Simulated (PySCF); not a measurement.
# trichlorogallium (GaCl3): NMR shifts at several levels of theory

How much do the NMR shifts of trichlorogallium (GaCl3) (`[Cl][Ga]([Cl])[Cl]`) depend on the level of theory, and what does each level cost?

Computed with PySCF 2.14.0, with density-fitted response routines of our own, on a single molecule in the gas phase. Atoms are numbered from 0 throughout.

**What is known from experiment.**

**Q: Which species do the values describe?**
A: They describe the GaCl$_3$ monomer in the gas, a planar molecule of $D_{3h}$ symmetry [2]. The vapour can also hold the chlorine-bridged dimer Ga$_2$Cl$_6$, whose bond lengths and frequencies are different and should not be compared with these.

**Q: How long is the Ga–Cl bond?**
A: Gas electron diffraction gives $2.110$ Å, a compiled value [2]. Vibrational averaging makes a diffraction distance of this kind slightly longer than the equilibrium bond length, and the more so in a hot vapour, so a calculated equilibrium length should come out somewhat shorter.

**Q: What are the vibrational frequencies?**
A: Compiled values for the gaseous monomer are $382\ \mathrm{cm^{-1}}$ for $\nu_1$ ($A_1'$), $145\ \mathrm{cm^{-1}}$ for $\nu_2$ ($A_2''$), $450\ \mathrm{cm^{-1}}$ for $\nu_3$ ($E'$) and $128\ \mathrm{cm^{-1}}$ for $\nu_4$ ($E'$) [3]. All four are old values, and that for $\nu_3$ appears to be rounded, so it is the loosest guide of the set. They are observed frequencies, not harmonic ones.

**Q: What does photoelectron spectroscopy show?**
A: Six bands are listed for the gas, with positions that are vertical ionisation energies. Four are assigned to chlorine $\pi$ orbitals, at $11.96$, $12.30$, $12.44$ and $13.20$ eV, and two to $\sigma$ bonding orbitals, at $13.96$ and $16.44$ eV [1]. The second and third bands lie only $0.14$ eV apart, so their order is a delicate matter for a calculation.

**Q: How closely should a calculation match these numbers?**
A: As compiled values, they suit a check of the general structure, the order of the modes and the pattern of ionisation energies, rather than a fine test of method.

Sources

[1] a printed reference work, on photoelectron spectra of gaseous metal halides and oxides
[2] a printed reference work, on gas-phase structures of small inorganic molecules
[3] a printed reference work, on vibrational frequencies of planar XY3 molecules and ions

The runs below aren't set against these values.

## 1. The molecule as given

4 atoms, charge 0, multiplicity 1; geometry from: PBE0-D3(BJ)/def2-SVP.

Bonds of the start (Å): Cl0–Ga1 2.12, Ga1–Cl2 2.12, Ga1–Cl3 2.12.

## 2. Nuclear shieldings: HF/pcSseg-2

Job settings and geometry (Å):

```
{"job": {"kind": "nmr", "xc": "HF", "basis": "pcSseg-2", "pop": false}, "charge": 0, "multiplicity": 1}
Cl    -1.739709    -1.578811    -0.077141
Ga    -0.304597    -0.020318    -0.075135
Cl     1.768024    -0.466169    -0.069951
Cl    -0.972942     1.990520    -0.074633
```

With the program's defaults for keys left out, this is: GIAO HF/pcSseg-2 NMR shielding, non-relativistic, gas phase.

Run with:

```sh
> OMP_NUM_THREADS=1 python probes_run.py task.json out
```

This one command runs all jobs of the session in turn.

Standard output:

```text
final grid: 48528 points
cycle   1  E = -3301.9216947324  dE = -2.959e-01  |g| = 7.463e-01  |ddm| = 1.786e+00
cycle   2  E = -3301.9680840607  dE = -4.639e-02  |g| = 6.481e-01  |ddm| = 6.990e-01
cycle   3  E = -3302.0038076054  dE = -3.572e-02  |g| = 4.940e-02  |ddm| = 2.256e-01
cycle   4  E = -3302.0044409397  dE = -6.333e-04  |g| = 2.135e-02  |ddm| = 5.669e-02
cycle   5  E = -3302.0045601032  dE = -1.192e-04  |g| = 4.115e-03  |ddm| = 1.965e-02
cycle   6  E = -3302.0045707245  dE = -1.062e-05  |g| = 6.507e-04  |ddm| = 8.190e-03
cycle   7  E = -3302.0045709914  dE = -2.670e-07  |g| = 1.547e-04  |ddm| = 9.926e-04
cycle   8  E = -3302.0045710085  dE = -1.710e-08  |g| = 2.893e-05  |ddm| = 2.842e-04
cycle   9  E = -3302.0045710091  dE = -6.071e-10  |g| = 6.752e-06  |ddm| = 5.437e-05
converged SCF energy = -3302.0045710091

GIAO shielding tensors (ppm)
atom      isotropic    diamagn.    paramagn.     s11        s22        s33       span
  0 Cl     971.743    1147.522    -175.779    874.542    976.291   1064.397    189.855
  1 Ga    1585.243    2638.686   -1053.443   1358.834   1694.260   1702.635    343.801
  2 Cl     974.100    1147.761    -173.661    875.753    979.960   1066.587    190.834
  3 Cl     971.720    1147.600    -175.880    874.457    976.210   1064.493    190.036
```

Wall time 7.5 s (1 thread of Arm Neoverse V2, shared host); peak memory 0.84 GiB.

Shifts follow as δ = σ(reference) − σ, with reference shieldings (ppm) from runs at the same level and on the same kind of geometry: 71Ga GaH4- 1831, 35Cl HCl 945. The references are single molecules in the gas phase. Shifts against hydride references such as AlH4− lie on their own scale. Atoms listed in one row are averaged.

| atoms | environment | σ (ppm) | δ (ppm) |
| --- | --- | --- | --- |
| Cl0, Cl2, Cl3 | chlorine bonded to Ga | 973 | -28 |
| Ga1 | Ga bonded to 3 Cl | 1585 | 245 |

## 3. NMR shieldings: LDA/pcSseg-2

Job settings and geometry (Å):

```
{"job": {"kind": "nmr", "xc": "LDA", "basis": "pcSseg-2", "pop": false}, "charge": 0, "multiplicity": 1}
Cl    -1.739709    -1.578811    -0.077141
Ga    -0.304597    -0.020318    -0.075135
Cl     1.768024    -0.466169    -0.069951
Cl    -0.972942     1.990520    -0.074633
```

Level: GIAO LDA/pcSseg-2 NMR shielding, non-relativistic, gas phase.

Standard output:

```text
coarse grid: 26368 points
cycle   1  E = -3298.1033749111  dE = -1.500e-01  |g| = 1.688e+00  |ddm| = 1.974e+00
cycle   2  E = -3297.4159997672  dE =  6.874e-01  |g| = 3.038e+00  |ddm| = 1.825e+00
cycle   3  E = -3298.2863967517  dE = -8.704e-01  |g| = 3.029e-01  |ddm| = 1.515e+00
cycle   4  E = -3298.3015464338  dE = -1.515e-02  |g| = 1.784e-01  |ddm| = 4.149e-01
cycle   5  E = -3298.3101699090  dE = -8.623e-03  |g| = 9.404e-03  |ddm| = 1.617e-01
cycle   6  E = -3298.3101883560  dE = -1.845e-05  |g| = 6.095e-03  |ddm| = 1.314e-02
cycle   7  E = -3298.3101955744  dE = -7.218e-06  |g| = 5.581e-04  |ddm| = 4.664e-03
final grid: 48528 points
cycle   8  E = -3298.3101593425  dE =  1.181e-07  |g| = 1.313e-03  |ddm| = 1.930e-03
cycle   9  E = -3298.3101580293  dE =  1.313e-06  |g| = 3.053e-03  |ddm| = 3.076e-03
cycle  10  E = -3298.3101597123  dE = -1.683e-06  |g| = 2.262e-04  |ddm| = 1.923e-03
cycle  11  E = -3298.3101597224  dE = -1.010e-08  |g| = 2.129e-05  |ddm| = 1.577e-04
cycle  12  E = -3298.3101597224  dE = -6.230e-11  |g| = 9.234e-06  |ddm| = 1.946e-05
converged SCF energy = -3298.3101597224

GIAO shielding tensors (ppm)
atom      isotropic    diamagn.    paramagn.     s11        s22        s33       span
  0 Cl     744.223    1147.237    -403.013    555.820    702.486    974.365    418.545
  1 Ga    1267.257    2640.645   -1373.387   1025.731   1383.670   1392.371    366.640
  2 Cl     747.245    1147.499    -400.254    555.862    707.789    978.085    422.223
  3 Cl     744.139    1147.319    -403.180    555.588    702.326    974.504    418.916
```

Run time: 11 s. Hardware: 1 thread of Arm Neoverse V2, shared host; peak memory 0.73 GiB.

In short: δ Cl0 197, Ga1 394 ppm (means over like atoms).

## 4. Nuclear shieldings: PBE/pcSseg-2

Job settings and geometry (Å):

```
{"job": {"kind": "nmr", "xc": "PBE", "basis": "pcSseg-2", "pop": false}, "charge": 0, "multiplicity": 1}
Cl    -1.739709    -1.578811    -0.077141
Ga    -0.304597    -0.020318    -0.075135
Cl     1.768024    -0.466169    -0.069951
Cl    -0.972942     1.990520    -0.074633
```

With the program's defaults for keys left out, this is: GIAO PBE/pcSseg-2 NMR shielding, non-relativistic, gas phase.

Standard output:

```text
coarse grid: 26368 points
cycle   1  E = -3304.6897118840  dE = -1.396e-01  |g| = 1.582e+00  |ddm| = 1.967e+00
cycle   2  E = -3304.0505650517  dE =  6.391e-01  |g| = 2.866e+00  |ddm| = 1.824e+00
cycle   3  E = -3304.8705949412  dE = -8.200e-01  |g| = 2.576e-01  |ddm| = 1.466e+00
cycle   4  E = -3304.8811249457  dE = -1.053e-02  |g| = 1.604e-01  |ddm| = 3.628e-01
cycle   5  E = -3304.8880835275  dE = -6.959e-03  |g| = 8.851e-03  |ddm| = 1.441e-01
cycle   6  E = -3304.8881002141  dE = -1.669e-05  |g| = 5.498e-03  |ddm| = 1.246e-02
cycle   7  E = -3304.8881058867  dE = -5.673e-06  |g| = 3.974e-04  |ddm| = 4.163e-03
final grid: 48528 points
cycle   8  E = -3304.8880812177  dE = -4.155e-08  |g| = 8.957e-04  |ddm| = 1.517e-03
cycle   9  E = -3304.8880807016  dE =  5.160e-07  |g| = 1.980e-03  |ddm| = 1.972e-03
cycle  10  E = -3304.8880813836  dE = -6.819e-07  |g| = 1.634e-04  |ddm| = 1.224e-03
cycle  11  E = -3304.8880813882  dE = -4.635e-09  |g| = 1.717e-05  |ddm| = 1.113e-04
cycle  12  E = -3304.8880813882  dE = -3.774e-11  |g| = 8.475e-06  |ddm| = 1.735e-05
converged SCF energy = -3304.8880813882

GIAO shielding tensors (ppm)
atom      isotropic    diamagn.    paramagn.     s11        s22        s33       span
  0 Cl     787.153    1147.544    -360.391    617.811    747.960    995.689    377.878
  1 Ga    1329.161    2640.447   -1311.286   1085.522   1446.730   1455.230    369.708
  2 Cl     789.925    1147.805    -357.880    617.946    752.810    999.020    381.074
  3 Cl     787.075    1147.627    -360.551    617.603    747.811    995.812    378.209
```

Run time: 13 s. Hardware: 1 thread of Arm Neoverse V2, shared host; peak memory 0.85 GiB.

This run: δ Cl0 146, Ga1 348 ppm (means over like atoms).

## 5. Shielding tensors: BLYP/pcSseg-2

Job settings and geometry (Å):

```
{"job": {"kind": "nmr", "xc": "BLYP", "basis": "pcSseg-2", "pop": false}, "charge": 0, "multiplicity": 1}
Cl    -1.739709    -1.578811    -0.077141
Ga    -0.304597    -0.020318    -0.075135
Cl     1.768024    -0.466169    -0.069951
Cl    -0.972942     1.990520    -0.074633
```

Method: GIAO BLYP/pcSseg-2 NMR shielding, non-relativistic, gas phase.

Standard output:

```text
coarse grid: 26368 points
cycle   1  E = -3305.5990100810  dE = -1.225e-01  |g| = 1.617e+00  |ddm| = 1.953e+00
cycle   2  E = -3304.8645304533  dE =  7.345e-01  |g| = 2.996e+00  |ddm| = 1.938e+00
cycle   3  E = -3305.7919591609  dE = -9.274e-01  |g| = 2.697e-01  |ddm| = 1.574e+00
cycle   4  E = -3305.8039325282  dE = -1.197e-02  |g| = 1.691e-01  |ddm| = 3.896e-01
cycle   5  E = -3305.8117294181  dE = -7.797e-03  |g| = 8.591e-03  |ddm| = 1.520e-01
cycle   6  E = -3305.8117426479  dE = -1.323e-05  |g| = 5.871e-03  |ddm| = 1.254e-02
cycle   7  E = -3305.8117490429  dE = -6.395e-06  |g| = 3.723e-04  |ddm| = 4.414e-03
final grid: 48528 points
cycle   8  E = -3305.8117239463  dE = -8.270e-08  |g| = 7.629e-04  |ddm| = 1.516e-03
cycle   9  E = -3305.8117235673  dE =  3.790e-07  |g| = 1.647e-03  |ddm| = 1.730e-03
cycle  10  E = -3305.8117240739  dE = -5.066e-07  |g| = 1.724e-04  |ddm| = 1.084e-03
cycle  11  E = -3305.8117240781  dE = -4.180e-09  |g| = 1.692e-05  |ddm| = 1.021e-04
cycle  12  E = -3305.8117240781  dE = -2.592e-11  |g| = 1.002e-05  |ddm| = 2.008e-05
converged SCF energy = -3305.8117240781

GIAO shielding tensors (ppm)
atom      isotropic    diamagn.    paramagn.     s11        s22        s33       span
  0 Cl     765.323    1147.997    -382.674    587.749    718.024    990.196    402.448
  1 Ga    1309.688    2640.194   -1330.506   1075.032   1422.737   1431.294    356.262
  2 Cl     768.055    1148.253    -380.197    587.593    722.995    993.578    405.985
  3 Cl     765.230    1148.079    -382.849    587.517    717.853    990.320    402.803
```

It took 13 s on 1 thread of Arm Neoverse V2, shared host; peak memory 0.85 GiB.

In short: δ Cl0 154, Ga1 351 ppm (means over like atoms).

## 6. Shielding tensors: BP86/pcSseg-2

Job settings and geometry (Å):

```
{"job": {"kind": "nmr", "xc": "BP86", "basis": "pcSseg-2", "pop": false}, "charge": 0, "multiplicity": 1}
Cl    -1.739709    -1.578811    -0.077141
Ga    -0.304597    -0.020318    -0.075135
Cl     1.768024    -0.466169    -0.069951
Cl    -0.972942     1.990520    -0.074633
```

Method: GIAO BP86/pcSseg-2 NMR shielding, non-relativistic, gas phase.

Standard output:

```text
coarse grid: 26368 points
cycle   1  E = -3305.9374130264  dE = -1.359e-01  |g| = 1.580e+00  |ddm| = 1.963e+00
cycle   2  E = -3305.2861511479  dE =  6.513e-01  |g| = 2.880e+00  |ddm| = 1.838e+00
cycle   3  E = -3306.1175178398  dE = -8.314e-01  |g| = 2.600e-01  |ddm| = 1.483e+00
cycle   4  E = -3306.1285376676  dE = -1.102e-02  |g| = 1.612e-01  |ddm| = 3.668e-01
cycle   5  E = -3306.1355754699  dE = -7.038e-03  |g| = 8.656e-03  |ddm| = 1.444e-01
cycle   6  E = -3306.1355898223  dE = -1.435e-05  |g| = 5.475e-03  |ddm| = 1.216e-02
cycle   7  E = -3306.1355952497  dE = -5.427e-06  |g| = 4.291e-04  |ddm| = 4.024e-03
final grid: 48528 points
cycle   8  E = -3306.1355693671  dE = -3.660e-08  |g| = 9.377e-04  |ddm| = 1.584e-03
cycle   9  E = -3306.1355687881  dE =  5.789e-07  |g| = 2.087e-03  |ddm| = 2.091e-03
cycle  10  E = -3306.1355695497  dE = -7.616e-07  |g| = 1.716e-04  |ddm| = 1.299e-03
cycle  11  E = -3306.1355695548  dE = -5.106e-09  |g| = 1.824e-05  |ddm| = 1.167e-04
cycle  12  E = -3306.1355695549  dE = -4.411e-11  |g| = 9.360e-06  |ddm| = 1.852e-05
converged SCF energy = -3306.1355695549

GIAO shielding tensors (ppm)
atom      isotropic    diamagn.    paramagn.     s11        s22        s33       span
  0 Cl     776.740    1147.630    -370.890    602.136    736.758    991.327    389.190
  1 Ga    1317.140    2640.760   -1323.620   1076.599   1433.157   1441.664    365.065
  2 Cl     779.534    1147.890    -368.356    602.184    741.676    994.742    392.558
  3 Cl     776.659    1147.712    -371.054    601.919    736.605    991.452    389.533
```

Wall time 13 s (1 thread of Arm Neoverse V2, shared host); peak memory 0.85 GiB.

This run: δ Cl0 152, Ga1 348 ppm (means over like atoms).

[end of part 1 of 2]
